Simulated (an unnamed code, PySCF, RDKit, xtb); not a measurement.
# Isomers of VF5, a sample narrowed down, part 2 of 2

Which of a sample of isomers of VF5 is the most stable in the gas at 298.15 K, and what are its properties? The sample is small against all isomers, and the most stable one of this formula need not be in it. One structure proposed beforehand is put among the starts (marked given), to see whether the search confirms or beats it.

xtb, the unnamed code and PySCF; isolated molecules.

### Step 13. Density, orbitals and dipole (PBE0/def2-TZVPD)

input.yaml reads:

```yaml
crystal:
  periodic: [false, false, false]
  atoms:
    - symbol: F
      position_ang: [-0.697322, -1.275000, 0.964894]
    - symbol: F
      position_ang: [1.533533, -0.918330, 0.130915]
    - symbol: F
      position_ang: [-0.976505, -0.483267, -1.292147]
    - symbol: F
      position_ang: [0.837647, 1.077382, -1.023357]
    - symbol: F
      position_ang: [-0.346107, 1.104866, 1.073517]
    - symbol: V
      position_ang: [0.070254, -0.098874, -0.029237]
basis:
  gaussian: {orbitals: def2-TZVPD}
hamiltonian: {xc: pbe0}
output: {forces: true, orbitals: {seedname: orbitals}}
```

The run is started by

```console
$ dft run input.yaml --threads 2 --pin off --max-ram 5220MiB --events-out events.jsonl --progress --plain --runs-dir runs
```

Log, cut to the lines that bear on the results:

```text
Warning: RAYON_NUM_THREADS=2 ignored (pool sized by the plan → 2); use --threads N
Functional definition: PBE0
  name "PBE0"
[...]
1492 factors; their error is unknown
[...]
mean field -39264.60752493 eV, -1442.9477120344 hartree, gradient 2.4e-5 eV, S^2 0.000000; 0 other end points of the search recorded, 0 dependent functions left out
[...]
reference -39264.60757775 eV, -1442.9477139754 hartree; 34, 34 occupied and 214, 214 virtual orbitals, 1492 factors
Total energy: -39264.60757775 eV, -1442.9477139754 hartree
Atom 0 at    -0.697322    -1.275000     0.964894 Å, force    -0.251415    -0.385635     0.325866 eV/Å
Atom 1 at     1.533533    -0.918330     0.130915 Å, force     0.471433    -0.263996     0.051611 eV/Å
Atom 2 at    -0.976505    -0.483267    -1.292147 Å, force    -0.337263    -0.123652    -0.406672 eV/Å
Atom 3 at     0.837647     1.077382    -1.023357 Å, force     0.251726     0.385442    -0.325855 eV/Å
Atom 4 at    -0.346107     1.104866     1.073517 Å, force    -0.134270     0.387730     0.355080 eV/Å
Atom 5 at     0.070254    -0.098874    -0.029237 Å, force    -0.000212     0.000112    -0.000031 eV/Å
Dipole moment:     0.000041    -0.000029    -0.000003 e Å
```

Wall time 14 s (2 threads of Intel Xeon Platinum 8488C (Sapphire Rapids), shared host); peak memory 0.82 GiB.

### Step 14. Frequencies after a tight-binding relaxation (GFN2-xTB)

start.xyz reads:

```xyz
6
c417
F     -0.697322    -1.275000     0.964894
F      1.533533    -0.918330     0.130915
F     -0.976505    -0.483267    -1.292147
F      0.837647     1.077382    -1.023357
F     -0.346107     1.104866     1.073517
V      0.070254    -0.098874    -0.029237
```

The run is started by

```console
$ xtb start.xyz --gfn 2 --ohess tight
```

Log, cut to the lines that bear on the results:

```text
* xtb version 6.7.1
[...]
          :  # basis functions                  30          :
[...]
          :  # electrons                        40          :
[...]
          :  Hamiltonian                  GFN2-xTB          :
[...]
          :  net charge                          0          :
          :  unpaired electrons                  0          :
[...]
   *** convergence criteria satisfied after 18 iterations ***
[...]
   *** GEOMETRY OPTIMIZATION CONVERGED AFTER 8 ITERATIONS ***
[...]
   *** convergence criteria satisfied after 3 iterations ***
[...]
         ::                     SUMMARY                     ::
         :::::::::::::::::::::::::::::::::::::::::::::::::::::
         :: total energy             -25.835167747393 Eh    ::
         :: gradient norm              0.000001325973 Eh/a0 ::
         :: HOMO-LUMO gap              3.823499009357 eV    ::
         ::.................................................::
         :: SCC energy               -25.881901264535 Eh    ::
         :: -> isotropic ES            0.069628981287 Eh    ::
         :: -> anisotropic ES         -0.000210829644 Eh    ::
         :: -> anisotropic XC         -0.000094818449 Eh    ::
         :: -> dispersion             -0.002596361655 Eh    ::
         :: repulsion energy           0.046733517143 Eh    ::
         :: add. restraining           0.000000000000 Eh    ::
         :: total charge              -0.000000000000 e     ::
         :::::::::::::::::::::::::::::::::::::::::::::::::::::
[...]
        20        2.0000           -0.5638858             -15.3441 (HOMO)
        21                         -0.4233763             -11.5207 (LUMO)
[...]
     #   Z          covCN         q      C6AA      α(0)
     1   9 F        0.675    -0.155    10.796     3.879
     2   9 F        0.675    -0.136    10.611     3.846
     3   9 F        0.675    -0.136    10.612     3.846
     4   9 F        0.675    -0.155    10.796     3.879
     5   9 F        0.675    -0.136    10.612     3.846
     6  23 V        3.373     0.717   113.326    19.222
[...]
          | TOTAL ENERGY              -25.835167747850 Eh   |
          | TOTAL ENTHALPY            -25.816214767745 Eh   |
          | TOTAL FREE ENERGY         -25.853765458252 Eh   |
          | GRADIENT NORM               0.000000900980 Eh/α |
[...]
```

### Step 15. Electronic excitations (TD-CAM-B3LYP/def2-SVPD)

An in-house driver calls PySCF's response routines at TD-CAM-B3LYP/def2-SVPD; it has no typed input.

Log:

```text
coarse grid: 34064 points
cycle   1  E = -1442.2729891787  dE =  3.587e-01  |g| = 1.657e+00  |ddm| = 2.544e+00
cycle   2  E = -1427.7647558447  dE =  1.451e+01  |g| = 9.065e+00  |ddm| = 5.080e+00
cycle   3  E = -1442.7071650260  dE = -1.494e+01  |g| = 9.817e-01  |ddm| = 4.193e+00
cycle   4  E = -1442.7967368238  dE = -8.957e-02  |g| = 5.686e-01  |ddm| = 6.405e-01
cycle   5  E = -1442.8412348229  dE = -4.450e-02  |g| = 2.273e-01  |ddm| = 2.653e-01
cycle   6  E = -1442.8479138825  dE = -6.679e-03  |g| = 1.173e-01  |ddm| = 7.306e-02
cycle   7  E = -1442.8501833729  dE = -2.269e-03  |g| = 3.994e-03  |ddm| = 6.121e-02
cycle   8  E = -1442.8501865569  dE = -3.184e-06  |g| = 1.555e-03  |ddm| = 3.457e-03
final grid: 71312 points
cycle   9  E = -1442.8500288135  dE =  2.204e-06  |g| = 4.214e-03  |ddm| = 3.569e-03
cycle  10  E = -1442.8500064502  dE =  2.236e-05  |g| = 1.219e-02  |ddm| = 8.535e-03
cycle  11  E = -1442.8500318568  dE = -2.541e-05  |g| = 6.245e-04  |ddm| = 6.371e-03
cycle  12  E = -1442.8500319227  dE = -6.591e-08  |g| = 8.530e-05  |ddm| = 3.946e-04
cycle  13  E = -1442.8500319270  dE = -4.296e-09  |g| = 6.215e-05  |ddm| = 1.574e-04
cycle  14  E = -1442.8500319281  dE = -1.158e-09  |g| = 2.764e-05  |ddm| = 8.042e-05
cycle  15  E = -1442.8500319283  dE = -1.853e-10  |g| = 5.833e-06  |ddm| = 2.906e-05
converged SCF energy = -1442.8500319283

Static polarisability (au): isotropic 40.050, principal 37.521 37.525 45.103

Singlet excitations
state   eV       nm        f      main configurations
  1   4.5359    273.3   0.00000   H->L 0.50, H-1->L+1 0.49
  2   4.6665    265.7   0.00217   H->L+1 0.47, H-1->L 0.47
  3   4.6666    265.7   0.00218   H-1->L+1 0.48, H->L 0.47
  4   4.7892    258.9   0.00000   H-3->L 0.49, H-4->L+1 0.49
  5   4.8435    256.0   0.00566   H-2->L 0.95
  6   4.8436    256.0   0.00565   H-2->L+1 0.95
  7   4.9285    251.6   0.00000   H-4->L 0.26, H-3->L+1 0.26, H-4->L+1 0.24
  8   4.9285    251.6   0.00000   H-4->L+1 0.26, H-3->L 0.26, H-3->L+1 0.24

Triplet excitations (Tamm-Dancoff, eV): 4.0822 4.2634 4.2635
```

The roots found:

```
excited state  energy (eV)  strength
            1        4.536    0.0000
            2        4.667    0.0022
            3        4.667    0.0022
            4        4.789    0.0000
            5        4.843    0.0057
            6        4.844    0.0056
            7        4.928    0.0000
            8        4.928    0.0000
```

### Step 16. NMR shieldings (GIAO PBE0/pcSseg-1)

An in-house driver calls PySCF's response routines at GIAO PBE0/pcSseg-1; it has no typed input.

Log:

```text
coarse grid: 34064 points
cycle   1  E = -1442.0668946667  dE =  4.371e-01  |g| = 1.701e+00  |ddm| = 2.419e+00
cycle   2  E = -1423.4516235651  dE =  1.862e+01  |g| = 1.136e+01  |ddm| = 3.908e+00
cycle   3  E = -1441.7649343581  dE = -1.831e+01  |g| = 2.473e+00  |ddm| = 3.357e+00
cycle   4  E = -1442.4155797777  dE = -6.506e-01  |g| = 1.001e+00  |ddm| = 8.947e-01
cycle   5  E = -1442.5530566139  dE = -1.375e-01  |g| = 3.579e-01  |ddm| = 4.147e-01
cycle   6  E = -1442.5708678786  dE = -1.781e-02  |g| = 4.290e-02  |ddm| = 1.043e-01
cycle   7  E = -1442.5711464824  dE = -2.786e-04  |g| = 4.720e-03  |ddm| = 1.663e-02
cycle   8  E = -1442.5711492782  dE = -2.796e-06  |g| = 2.314e-03  |ddm| = 2.566e-03
final grid: 71312 points
cycle   9  E = -1442.5709953350  dE =  5.141e-06  |g| = 6.098e-03  |ddm| = 3.982e-03
cycle  10  E = -1442.5709509505  dE =  4.438e-05  |g| = 1.754e-02  |ddm| = 1.054e-02
cycle  11  E = -1442.5710001943  dE = -4.924e-05  |g| = 3.022e-03  |ddm| = 7.764e-03
cycle  12  E = -1442.5710015791  dE = -1.385e-06  |g| = 1.623e-04  |ddm| = 1.141e-03
cycle  13  E = -1442.5710015829  dE = -3.844e-09  |g| = 4.477e-05  |ddm| = 8.234e-05
cycle  14  E = -1442.5710015832  dE = -3.042e-10  |g| = 1.628e-05  |ddm| = 2.799e-05
converged SCF energy = -1442.5710015832

GIAO shielding tensors (ppm)
atom      isotropic    diamagn.    paramagn.     s11        s22        s33       span
  0 F     -315.358     477.090    -792.448   -550.173   -550.043    154.143    704.315
  1 F     -358.358     475.952    -834.310   -617.100   -601.979    144.004    761.104
  2 F     -358.370     476.010    -834.380   -617.142   -601.901    143.933    761.075
  3 F     -315.392     477.130    -792.521   -550.169   -550.117    154.111    704.279
  4 F     -358.425     476.071    -834.495   -617.184   -601.993    143.903    761.087
  5 V    -1214.706    1698.508   -2913.215  -1276.448  -1183.894  -1183.778     92.670
```

Isotropic shieldings, averaged over atoms that the bond graph makes equivalent (absolute, not shifts):

| atoms | shielding (ppm) |
| --- | --- |
| F1, F2, F3, F4, F5 | -341.2 |
| V6 | -1214.7 |

### Step 17. The cation at the same geometry (PBE0/def2-TZVPD)

input.yaml reads:

```yaml
crystal:
  periodic: [false, false, false]
  atoms:
    - {symbol: F, position_ang: [-0.697322, -1.275000, 0.964894]}
    - {symbol: F, position_ang: [1.533533, -0.918330, 0.130915]}
    - {symbol: F, position_ang: [-0.976505, -0.483267, -1.292147]}
    - {symbol: F, position_ang: [0.837647, 1.077382, -1.023357]}
    - {symbol: F, position_ang: [-0.346107, 1.104866, 1.073517]}
    - {symbol: V, position_ang: [0.070254, -0.098874, -0.029237]}
basis:
  gaussian:
    orbitals: def2-TZVPD
total_charge: 1
magnetization:
  spin_polarized: true
  initial_magnetization: 1
hamiltonian:
  xc: {name: PBE0}
```

The run is started by

```console
$ dft run input.yaml --threads 2 --pin off --max-ram 5220MiB --events-out events.jsonl --progress --plain --runs-dir runs
```

Log:

```text
Warning: RAYON_NUM_THREADS=2 ignored (pool sized by the plan → 2); use --threads N
Functional definition: PBE0
  name "PBE0"
  parameter a = 0.25
  parameter kappa = 0.804
  parameter beta = 0.06672455060314922
  exchange = (1 - a)*pbe_x(kappa = kappa, mu = beta*pi^2/3) + a*exact_x
  correlation = pbe_c(beta = beta)
1492 factors; their error is unknown
mean field evaluation 1: about -39234.3332 eV, gradient 7.5e1 eV
mean field evaluation 2: about -38682.7552 eV, gradient 4.5e2 eV
mean field evaluation 4: about -39224.4399 eV, gradient 8.6e1 eV
mean field evaluation 8: about -39249.9554 eV, gradient 1.2e-1 eV
mean field evaluation 16: about -39249.9566 eV, gradient 7.5e-4 eV
mean field evaluation 32: about -39249.9562 eV, gradient 1.5e-1 eV
mean field evaluation 64: about -39249.9087 eV, gradient 3.1e0 eV
mean field -39249.95659437 eV, -1442.4093002670 hartree, gradient 3.4e-6 eV, S^2 0.778169; 5 other end points of the search recorded, 0 dependent functions left out
reference -39249.95664845 eV, -1442.4093022543 hartree; 34, 33 occupied and 214, 215 virtual orbitals, 1492 factors
Total energy: -39249.95664845 eV, -1442.4093022543 hartree
```

It took 2.2 min on 2 threads of Intel Xeon Platinum 8488C (Sapphire Rapids), shared host; peak memory 1.4 GiB.

Difference from the parent: 14.65 eV.

### Step 18. The anion at the same geometry (PBE0/def2-TZVPD)

Edit input.yaml of step 17 so:

```diff
@@ -10,9 +10,6 @@
 basis:
-  gaussian:
-    orbitals: def2-TZVPD
-total_charge: 1
-magnetization:
-  spin_polarized: true
-  initial_magnetization: 1
-hamiltonian:
-  xc: {name: PBE0}
+  gaussian: {orbitals: def2-TZVPD}
+total_charge: -1
+magnetization: {spin_polarized: true, initial_magnetization: 1}
+hamiltonian: {xc: pbe0}
+scf: {lower_state_search: "off"}
```

The run is started by

```console
$ dft run input.yaml --threads 2 --pin off --max-ram 5220MiB --events-out events.jsonl --progress --plain --runs-dir runs
```

Log, cut to the lines that bear on the results:

```text
Warning: RAYON_NUM_THREADS=2 ignored (pool sized by the plan → 2); use --threads N
Functional definition: PBE0
  name "PBE0"
[...]
1492 factors; their error is unknown
[...]
mean field -39268.14863485 eV, -1443.0778454236 hartree, gradient 1.7e-6 eV, S^2 0.752959; 0 other end points of the search recorded, 0 dependent functions left out
reference -39268.14867836 eV, -1443.0778470227 hartree; 35, 34 occupied and 213, 214 virtual orbitals, 1492 factors
Total energy: -39268.14867836 eV, -1443.0778470227 hartree
Checks for a lower state left out: stability, starts, cluster_reference, orbital_swaps, neighbouring_geometries, increment
```

It took 54 s on 2 threads of Intel Xeon Platinum 8488C (Sapphire Rapids), shared host; peak memory 1.4 GiB.

Parent less the species with the added electron: 3.54 eV.

### Step 19. The triplet at the same geometry (PBE0/def2-TZVPD)

Edit input.yaml of step 18 so:

```diff
@@ -10,6 +10,8 @@
 basis:
-  gaussian: {orbitals: def2-TZVPD}
-total_charge: -1
-magnetization: {spin_polarized: true, initial_magnetization: 1}
-hamiltonian: {xc: pbe0}
-scf: {lower_state_search: "off"}
+  gaussian:
+    orbitals: def2-TZVPD
+magnetization:
+  spin_polarized: true
+  initial_magnetization: 2
+hamiltonian:
+  xc: {name: PBE0}
```

The run is started by

```console
$ dft run input.yaml --threads 2 --pin off --max-ram 5220MiB --events-out events.jsonl --progress --plain --runs-dir runs
```

Log:

```text
Warning: RAYON_NUM_THREADS=2 ignored (pool sized by the plan → 2); use --threads N
Functional definition: PBE0
  name "PBE0"
  parameter a = 0.25
  parameter kappa = 0.804
  parameter beta = 0.06672455060314922
  exchange = (1 - a)*pbe_x(kappa = kappa, mu = beta*pi^2/3) + a*exact_x
  correlation = pbe_c(beta = beta)
1492 factors; their error is unknown
mean field evaluation 1: about -39255.9814 eV, gradient 4.2e1 eV
mean field evaluation 2: about -39213.2824 eV, gradient 1.4e2 eV
mean field evaluation 4: about -39260.3830 eV, gradient 8.3e0 eV
mean field evaluation 8: about -39260.5917 eV, gradient 2.2e-1 eV
mean field evaluation 16: about -39260.7561 eV, gradient 2.7e-2 eV
mean field evaluation 32: about -39260.7564 eV, gradient 1.1e-2 eV
mean field evaluation 64: about -39260.7558 eV, gradient 8.3e-2 eV
mean field -39260.75635145 eV, -1442.8061840194 hartree, gradient 3.1e-6 eV, S^2 2.009819; 6 other end points of the search recorded, 0 dependent functions left out
reference -39260.75640400 eV, -1442.8061859506 hartree; 35, 33 occupied and 213, 215 virtual orbitals, 1492 factors
Total energy: -39260.75640400 eV, -1442.8061859506 hartree
```

Wall time 2.2 min (2 threads of Intel Xeon Platinum 8488C (Sapphire Rapids), shared host); peak memory 1.5 GiB.

It lies 3.85 eV above the singlet.

### Step 20. Results

The summary covers parts 1 to 2.

```
                                                   quantity                                                                  value
                                     lowest structure found                                 [F][V]([F])([F])([F])[F], singlet, D3h
                                              next finalist           [F][V]([F])([F])([F])[F], triplet, 53.8 kcal/mol higher in G
                  share at equilibrium, among the finalists                                                                100.0 %
                                                     funnel  9 starts, 1 minima at GFN2-xTB, 2 screening runs, 2 relaxed, 2 ranked
harmonic wavenumbers, lowest and highest (PBE0-D4/def2-SVP)                                                       115 and 852 cm⁻¹
                        rotational constants, same geometry                                          0.1042, 0.08717, 0.08717 cm⁻¹
                            dipole moment (PBE0/def2-TZVPD)                                                                 0.00 D
                              HOMO energy (PBE0/def2-TZVPD)                                                              -12.27 eV
                              LUMO energy (PBE0/def2-TZVPD)                                                               -5.55 eV
                            HOMO–LUMO gap (PBE0/def2-TZVPD)                                                                6.72 eV
                 lowest excitation (TD-CAM-B3LYP/def2-SVPD)                                                    4.54 eV (f = 0.000)
        lowest triplet excitation, same level, Tamm-Dancoff                                                                4.08 eV
                                 vertical ionisation energy                                                               14.65 eV
                                 vertical electron affinity                                                                3.54 eV
                              vertical triplet less singlet                                                               +3.85 eV
```

`[F][V]([F])([F])([F])[F]` comes out lowest. Among the finalists first place is clear (53.8 kcal/mol); structures outside the list aren't covered. r2SCAN-D4/def2-SVP, PBE0-D4/def2-SVP and MP2/def2-SVP already put its bonding pattern lowest among the structures in one piece; HF/def2-SVP favours the triplet [F][V]([F])([F])([F])[F]. A large T1 diagnostic among the finalists warns that one reference determinant may not suffice. It concerns: the winner. The structure proposed beforehand is the winner. Measured bands beside the harmonic value that lies nearest after scaling by 0.96 (printed unscaled): 718 cm⁻¹ (a printed reference work, data compilation), calculated 766 cm⁻¹; 784 cm⁻¹ (a printed reference work, data compilation), calculated 797 cm⁻¹. The calculated values lie +1.6 to +6.7 % away; anharmonicity is left out, and bands are matched by nearness alone, so a match can be wrong and a large miss can look smaller than it is. Lowest found is not proven lowest: the search is finite, and each finalist counts with one conformer. Only 1 drawn pattern was tried, so whole families of isomers are missing, and the result ranks this sample alone.
